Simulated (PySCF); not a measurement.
**H2Se (hydrogen selenide) at BCCD(T)/SBKJC (core potential)**

Aim: the energy change on altering one bond length of H2Se (hydrogen selenide) at BCCD(T)/SBKJC (core potential), from 2 runs. Input form: a Python script.

The calculation is run with PySCF 2.14.0.

9 further runs of the same task are left out: 9 set aside as unsound or not needed.

**What is known from experiment.**

All values here are for gaseous H₂Se and are taken from reference works.

Infrared spectroscopy gives the three fundamentals of the ground state, X ¹A₁: the symmetric stretch ν₁ at 2344.5 cm⁻¹, the bend ν₂ at 1034.2 cm⁻¹ and the antisymmetric stretch ν₃ at 2357.8 cm⁻¹ [1]. The two stretches are thus only 13.3 cm⁻¹ apart. These are observed transitions, not harmonic wavenumbers. Anharmonicity places the stretches roughly 90 cm⁻¹, and the bend roughly 20 cm⁻¹, below the harmonic values that a static calculation yields.

Infrared and microwave spectroscopy together give the ground-state rotational constants A₀ = 8.1703 cm⁻¹, B₀ = 7.7272 cm⁻¹ and C₀ = 3.9013 cm⁻¹ [1]. They are averaged over the zero-point vibration, which makes C₀ slightly smaller than the constant of the equilibrium geometry. The same techniques give a ground-state H–Se–H angle of 91° [1].

Other compiled structural data agree closely with this angle, at 91.0° [3] and 90.6° [5]. The Se–H bond length is listed as 1.46 Å [3] and as 1.47 Å [4]; the longer figure is an old one, and the usual length is 1.46 Å. The compiled angles and lengths describe the geometry well enough for a general check, but they are not a fine test of a calculated structure.

Ultraviolet absorption shows a diffuse A–X band with its maximum at 1970 Å [1], or about 6.3 eV. This is the position of greatest absorption, not the origin of the electronic transition. Rydberg series in the ultraviolet converge to a first ionisation potential of 9.881 eV [1]. Another compiled value for the first ionisation energy is 9.892 ± 0.005 eV [2], higher by 0.011 eV, or about twice the quoted uncertainty.

For the electric dipole moment, a compiled value of 0.4 D [3] is old and coarse. It is well below the usual value of about 0.63 D and is a poor reference for a calculated moment.

Sources

[1] a printed reference work, on molecular constants of electronic states of triatomic hydrides
[2] a printed reference work, on ionisation energies of gas-phase atoms and small molecules
[3] a printed reference work, on dipole moments and bond data of small molecules
[4] a printed reference work, on XH stretching frequencies of simple hydrides
[5] a printed reference work, on bond lengths and angles of gas-phase molecules

The runs below aren't set against these values.

### Step 1. The system as given

H2Se has 3 atoms, charge 0, and is taken as a singlet. As SMILES, `[SeH2]`. The shape is that of a PBE0-D4/def2-TZVP optimisation.

Bond lengths: Se1–H2 1.467 Å, Se1–H3 1.467 Å. Angles: H2–Se1–H3 91.2°.

### Step 2. A single-point energy at BCCD(T)/SBKJC (core potential)

The input, run.py:

```python
from pyscf import gto, scf, cc
from pyscf.cc.bccd import bccd_kernel_

molecule = gto.Mole()
molecule.atom = 'Se 0.560660 -0.274700 0.280190; H 0.045430 1.091880 0.143880; H -0.606090 -0.817190 -0.424060'
molecule.max_memory = 1860
molecule.charge = 0
molecule.basis = 'sbkjc'
molecule.verbose = 3
molecule.ecp = {'Se': 'sbkjc'}
molecule.build()

myscf = scf.RHF(molecule)
myscf.conv_tol = 1e-10
myscf.kernel()
if not myscf.converged:
    myscf = myscf.newton().run(myscf.mo_coeff, myscf.mo_occ)

mycc = cc.CCSD(myscf).run()
mycc = bccd_kernel_(mycc, diis=True)
e_t = mycc.ccsd_t()
energy = mycc.e_tot + e_t
print('Final energy', energy)
```

On the command line:

```sh
$ OMP_NUM_THREADS=1 python run.py
```

Log:

```text
converged SCF energy = -10.2658147290827
E(CCSD) = -10.32574089117696  E_corr = -0.05992616209427387
BCCD loop starts.

******** <class 'pyscf.cc.ccsd.CCSD'> ********
CC2 = 0
CCSD nocc = 4, nmo = 12
max_cycle = 50
direct = 0
conv_tol = 1e-07
conv_tol_normt = 1e-05
diis_space = 6
diis_start_cycle = 0
diis_start_energy_diff = 1e+09
Init E_corr(CCSD) = -0.0598438384216547
cycle = 1  E_corr(CCSD) = -0.0610505683062812  dE = -0.00120672988  norm(t1,t2) = 0.0180423
cycle = 2  E_corr(CCSD) = -0.060811306816453  dE = 0.00023926149  norm(t1,t2) = 0.00364704
cycle = 3  E_corr(CCSD) = -0.0606767710358977  dE = 0.000134535781  norm(t1,t2) = 0.00142074
cycle = 4  E_corr(CCSD) = -0.0606546825907377  dE = 2.20884452e-05  norm(t1,t2) = 0.000274489
cycle = 5  E_corr(CCSD) = -0.0606523803964507  dE = 2.30219429e-06  norm(t1,t2) = 6.98542e-05
cycle = 6  E_corr(CCSD) = -0.0606518619787383  dE = 5.18417712e-07  norm(t1,t2) = 1.45701e-05
cycle = 7  E_corr(CCSD) = -0.0606517612263952  dE = 1.00752343e-07  norm(t1,t2) = 2.14919e-06
cycle = 8  E_corr(CCSD) = -0.060651786161384  dE = -2.49349888e-08  norm(t1,t2) = 3.18616e-07
CCSD converged
E(CCSD) = -10.32569958307653  E_corr = -0.06065178616138397
BCC iter:    0  E:     -10.325699583077  dE:    4.131e-05  |t1|:    1.961e-03

******** <class 'pyscf.cc.ccsd.CCSD'> ********
CC2 = 0
CCSD nocc = 4, nmo = 12
max_cycle = 50
direct = 0
conv_tol = 1e-07
conv_tol_normt = 1e-05
diis_space = 6
diis_start_cycle = 0
diis_start_energy_diff = 1e+09
Init E_corr(CCSD) = -0.0606124686512598
cycle = 1  E_corr(CCSD) = -0.0605464625910849  dE = 6.60060602e-05  norm(t1,t2) = 0.00190147
cycle = 2  E_corr(CCSD) = -0.0605683188024308  dE = -2.18562113e-05  norm(t1,t2) = 0.000244339
cycle = 3  E_corr(CCSD) = -0.060575139509644  dE = -6.82070721e-06  norm(t1,t2) = 5.78446e-05
cycle = 4  E_corr(CCSD) = -0.0605752975354674  dE = -1.58025823e-07  norm(t1,t2) = 6.44749e-06
cycle = 5  E_corr(CCSD) = -0.0605751345385627  dE = 1.62996905e-07  norm(t1,t2) = 1.23557e-06
cycle = 6  E_corr(CCSD) = -0.0605750998092433  dE = 3.47293194e-08  norm(t1,t2) = 3.05481e-07
CCSD converged
E(CCSD) = -10.32570481398352  E_corr = -0.06057509980924326
BCC iter:    1  E:     -10.325704813984  dE:   -5.231e-06  |t1|:    2.170e-04

******** <class 'pyscf.cc.ccsd.CCSD'> ********
CC2 = 0
CCSD nocc = 4, nmo = 12
max_cycle = 50
direct = 0
conv_tol = 1e-07
conv_tol_normt = 1e-05
diis_space = 6
diis_start_cycle = 0
diis_start_energy_diff = 1e+09
Init E_corr(CCSD) = -0.0605779575779713
cycle = 1  E_corr(CCSD) = -0.0605843843824334  dE = -6.42680446e-06  norm(t1,t2) = 0.000188957
cycle = 2  E_corr(CCSD) = -0.0605822343370212  dE = 2.15004541e-06  norm(t1,t2) = 2.48496e-05
cycle = 3  E_corr(CCSD) = -0.0605815908047664  dE = 6.43532255e-07  norm(t1,t2) = 5.97102e-06
cycle = 4  E_corr(CCSD) = -0.060581594897643  dE = -4.09287659e-09  norm(t1,t2) = 7.47752e-07
CCSD converged
E(CCSD) = -10.32570429554457  E_corr = -0.06058159489764297
BCC iter:    2  E:     -10.325704295545  dE:    5.184e-07  |t1|:    4.027e-07
CCSD(T) correction = -0.000440092163150983
Final energy -10.326144387707725
```

Run time: 0.48 s. Hardware: 1 thread of AMD EPYC 9R45 (Zen 5), shared host; peak memory 0.12 GiB.

### Step 3. The distorted shape

The input, input.py:

```python
from pyscf import gto, scf, cc
from pyscf.cc.bccd import bccd_kernel_

mol = gto.Mole()
mol.atom = [
    ('Se', (1.144008, -0.003468, 0.632299)),
    ('H', (0.628778, 1.363112, 0.495989)),
    ('H', (-0.606090, -0.817190, -0.424060)),
]
mol.max_memory = 1860
mol.ecp = {'Se': 'sbkjc'}
mol.basis = 'sbkjc'
mol.spin = 0
mol.verbose = 3
mol.build()

mf = scf.RHF(mol)
mf.conv_tol = 1e-10
mf.kernel()
if not mf.converged:
    mf = mf.newton().run(mf.mo_coeff, mf.mo_occ)

mycc = cc.CCSD(mf).run()
mycc = bccd_kernel_(mycc, diis=True)
e_t = mycc.ccsd_t()
e_final = mycc.e_tot + e_t
print('Final energy', e_final)
```

On the command line:

```sh
$ OMP_NUM_THREADS=1 python input.py
```

Log:

```text
converged SCF energy = -10.183546901763
E(CCSD) = -10.27294711759509  E_corr = -0.08940021583211975
BCCD loop starts.

******** <class 'pyscf.cc.ccsd.CCSD'> ********
CC2 = 0
CCSD nocc = 4, nmo = 12
max_cycle = 50
direct = 0
conv_tol = 1e-07
conv_tol_normt = 1e-05
diis_space = 6
diis_start_cycle = 0
diis_start_energy_diff = 1e+09
Init E_corr(CCSD) = -0.089238019293732
cycle = 1  E_corr(CCSD) = -0.0934048386506937  dE = -0.00416681936  norm(t1,t2) = 0.0363406
cycle = 2  E_corr(CCSD) = -0.0924842850396495  dE = 0.000920553611  norm(t1,t2) = 0.00837948
cycle = 3  E_corr(CCSD) = -0.0923307380803192  dE = 0.000153546959  norm(t1,t2) = 0.00349657
cycle = 4  E_corr(CCSD) = -0.0920841576891884  dE = 0.000246580391  norm(t1,t2) = 0.00169721
cycle = 5  E_corr(CCSD) = -0.0920224492991617  dE = 6.170839e-05  norm(t1,t2) = 0.00056365
cycle = 6  E_corr(CCSD) = -0.092022110994907  dE = 3.38304255e-07  norm(t1,t2) = 0.000121485
cycle = 7  E_corr(CCSD) = -0.0920255611152402  dE = -3.45012033e-06  norm(t1,t2) = 5.06657e-05
cycle = 8  E_corr(CCSD) = -0.0920266521028354  dE = -1.0909876e-06  norm(t1,t2) = 1.38457e-05
cycle = 9  E_corr(CCSD) = -0.0920268555664344  dE = -2.03463599e-07  norm(t1,t2) = 4.08761e-06
cycle = 10  E_corr(CCSD) = -0.0920269275247672  dE = -7.19583328e-08  norm(t1,t2) = 9.68634e-07
CCSD converged
E(CCSD) = -10.27291869470571  E_corr = -0.09202692752476717
BCC iter:    0  E:     -10.272918694706  dE:    2.842e-05  |t1|:    3.577e-03

******** <class 'pyscf.cc.ccsd.CCSD'> ********
CC2 = 0
CCSD nocc = 4, nmo = 12
max_cycle = 50
direct = 0
conv_tol = 1e-07
conv_tol_normt = 1e-05
diis_space = 6
diis_start_cycle = 0
diis_start_energy_diff = 1e+09
Init E_corr(CCSD) = -0.0919666149794261
cycle = 1  E_corr(CCSD) = -0.0918099725373789  dE = 0.000156642442  norm(t1,t2) = 0.00439419
cycle = 2  E_corr(CCSD) = -0.0918860178507632  dE = -7.60453134e-05  norm(t1,t2) = 0.000497374
cycle = 3  E_corr(CCSD) = -0.091884099446427  dE = 1.91840434e-06  norm(t1,t2) = 0.000210733
cycle = 4  E_corr(CCSD) = -0.0918889755602472  dE = -4.87611382e-06  norm(t1,t2) = 7.32669e-05
cycle = 5  E_corr(CCSD) = -0.0918886447427454  dE = 3.30817502e-07  norm(t1,t2) = 1.6076e-05
cycle = 6  E_corr(CCSD) = -0.0918886681278431  dE = -2.33850977e-08  norm(t1,t2) = 6.53749e-06
CCSD converged
E(CCSD) = -10.27291937762999  E_corr = -0.09188866812784309
BCC iter:    1  E:     -10.272919377630  dE:   -6.829e-07  |t1|:    1.086e-03

******** <class 'pyscf.cc.ccsd.CCSD'> ********
CC2 = 0
CCSD nocc = 4, nmo = 12
max_cycle = 50
direct = 0
conv_tol = 1e-07
conv_tol_normt = 1e-05
diis_space = 6
diis_start_cycle = 0
diis_start_energy_diff = 1e+09
Init E_corr(CCSD) = -0.0918975029364857
cycle = 1  E_corr(CCSD) = -0.0919342878788483  dE = -3.67849424e-05  norm(t1,t2) = 0.00104234
cycle = 2  E_corr(CCSD) = -0.0919166437050658  dE = 1.76441738e-05  norm(t1,t2) = 0.000114723
cycle = 3  E_corr(CCSD) = -0.0919173536463743  dE = -7.09941308e-07  norm(t1,t2) = 4.7379e-05
cycle = 4  E_corr(CCSD) = -0.0919164311782468  dE = 9.22468127e-07  norm(t1,t2) = 1.53471e-05
cycle = 5  E_corr(CCSD) = -0.0919165201951071  dE = -8.90168603e-08  norm(t1,t2) = 2.19464e-06
CCSD converged
E(CCSD) = -10.27291905046499  E_corr = -0.09191652019510707
BCC iter:    2  E:     -10.272919050465  dE:    3.272e-07  |t1|:    1.576e-05

******** <class 'pyscf.cc.ccsd.CCSD'> ********
CC2 = 0
CCSD nocc = 4, nmo = 12
max_cycle = 50
direct = 0
conv_tol = 1e-07
conv_tol_normt = 1e-05
diis_space = 6
diis_start_cycle = 0
diis_start_energy_diff = 1e+09
Init E_corr(CCSD) = -0.0919166573118751
cycle = 1  E_corr(CCSD) = -0.0919167409716065  dE = -8.36597314e-08  norm(t1,t2) = 1.3529e-05
cycle = 2  E_corr(CCSD) = -0.0919168233003572  dE = -8.23287507e-08  norm(t1,t2) = 2.38413e-06
CCSD converged
E(CCSD) = -10.2729191300989  E_corr = -0.09191682330035721
BCC iter:    3  E:     -10.272919130099  dE:   -7.963e-08  |t1|:    1.255e-06
CCSD(T) correction = -0.000814130913820782
Final energy -10.273733261012714
```

Run time: 0.68 s. Hardware: 1 thread of AMD EPYC 9R45 (Zen 5), shared host; peak memory 0.12 GiB.

### Step 4. Outcome

At BCCD(T)/SBKJC (core potential):

| quantity | value |
| --- | --- |
| first shape: total energy | -10.32614 Eh |
| first shape: correlation energy | -60.3 mEh |
| first shape: (T) correction | -0.44 mEh |
| distorted shape: total energy | -10.27373 Eh |
| distorted shape: correlation energy | -90.2 mEh |
| distorted shape: (T) correction | -0.81 mEh |
| energy change with the Se1–H3 bond stretched from 1.467 to 2.200 Å | 1.426 eV |

What this shows: With the Se1–H3 bond stretched from 1.467 to 2.200 Å the energy rises by 1.43 eV (33 kcal/mol). The first shape isn't relaxed at this level, so the change isn't measured from a minimum. A restricted reference can't describe the breaking bond well at this length. The triples (first shape) make up 0.7 % of the correlation energy. The triples (distorted shape) make up 0.9 % of the correlation energy.
